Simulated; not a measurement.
**Se (P3_121): phonon calculation by linear response**

Program: the Python package of the program. Level of theory: DFT PBE, plane waves, PAW. These are calculated values, not measurements.

### Step 1. Starting point

Symmetry: P3_121, No. 152, trigonal system. Conventional cell: a = 4.366 Å, b = 4.366 Å, c = 4.954 Å, α = 90.00°, β = 90.00°, γ = 120.00°. Around Se (site symmetry 2) lie 2 Se at 2.37 Å.

The script holds or builds the structure itself.

### Step 2. The script

Contents of run_dfpt.py:

```python
"""DFPT phonons of Se."""

from pathlib import Path

import dft as az
import numpy as np

params = {
    "functional": "pbe",
    "cutoff": 470,
    "filling": "Fixed",
    "mesh": (6, 6, 4),
}


def main() -> None:
    vectors = np.array([
        [4.3662, 0.0, 0.0],
        [-2.1831, 3.78124, 0.0],
        [0.0, 0.0, 4.9536],
    ])
    crystal = (
        az.Lattice.of(vectors)
        .atom("Se", (0.2254, 0.0, 1 / 3))
        .atom("Se", (0.0, 0.2254, 2 / 3))
        .atom("Se", (0.7746, 0.7746, 0.0))
    )

    setup = (
        crystal.calculation()
        .functional(params["functional"])
        .basis(params["cutoff"])
        .occupations(params["filling"])
        .kpoints(*params["mesh"])
        .phonons("dfpt")
    )
    done = setup.run(threads=1, runs_dir="runs")
    ph = done.phonons

    print("Gamma modes (1/cm):", " ".join(f"{w:.1f}" for w in ph.gamma_omega_inv_cm))
    print("in meV:", " ".join(f"{w * 0.1239842:.2f}" for w in ph.gamma_omega_inv_cm))


if __name__ == "__main__":
    main()
```

### Step 3. The input behind the calls

The package turns the script's settings into the engine's input:

```yaml
crystal:
  lattice:
    - [4.3662, 0.0, 0.0]
    - [-2.1831, 3.78124, 0.0]
    - [0.0, 0.0, 4.9536]
  atoms:
    - { symbol: Se, position: [0.2254, 0.0, 0.3333333333333333] }
    - { symbol: Se, position: [0.0, 0.2254, 0.6666666666666666] }
    - { symbol: Se, position: [0.7746, 0.7746, 0.0] }
basis:
  ecutwfc: 470.0
kpoints:
  mp_grid:
    grid: [6, 6, 4]
hamiltonian:
  xc: pbe
scf:
  occupations:
    method: fixed
phonons:
  method: dfpt
```

### Step 4. Launch

The run is started by

```console
python run_dfpt.py
```

Q: Estimate wall time and peak memory on 1 thread of Arm Neoverse V1, shared host.

About 54 s, with a peak of 0.75 GiB.
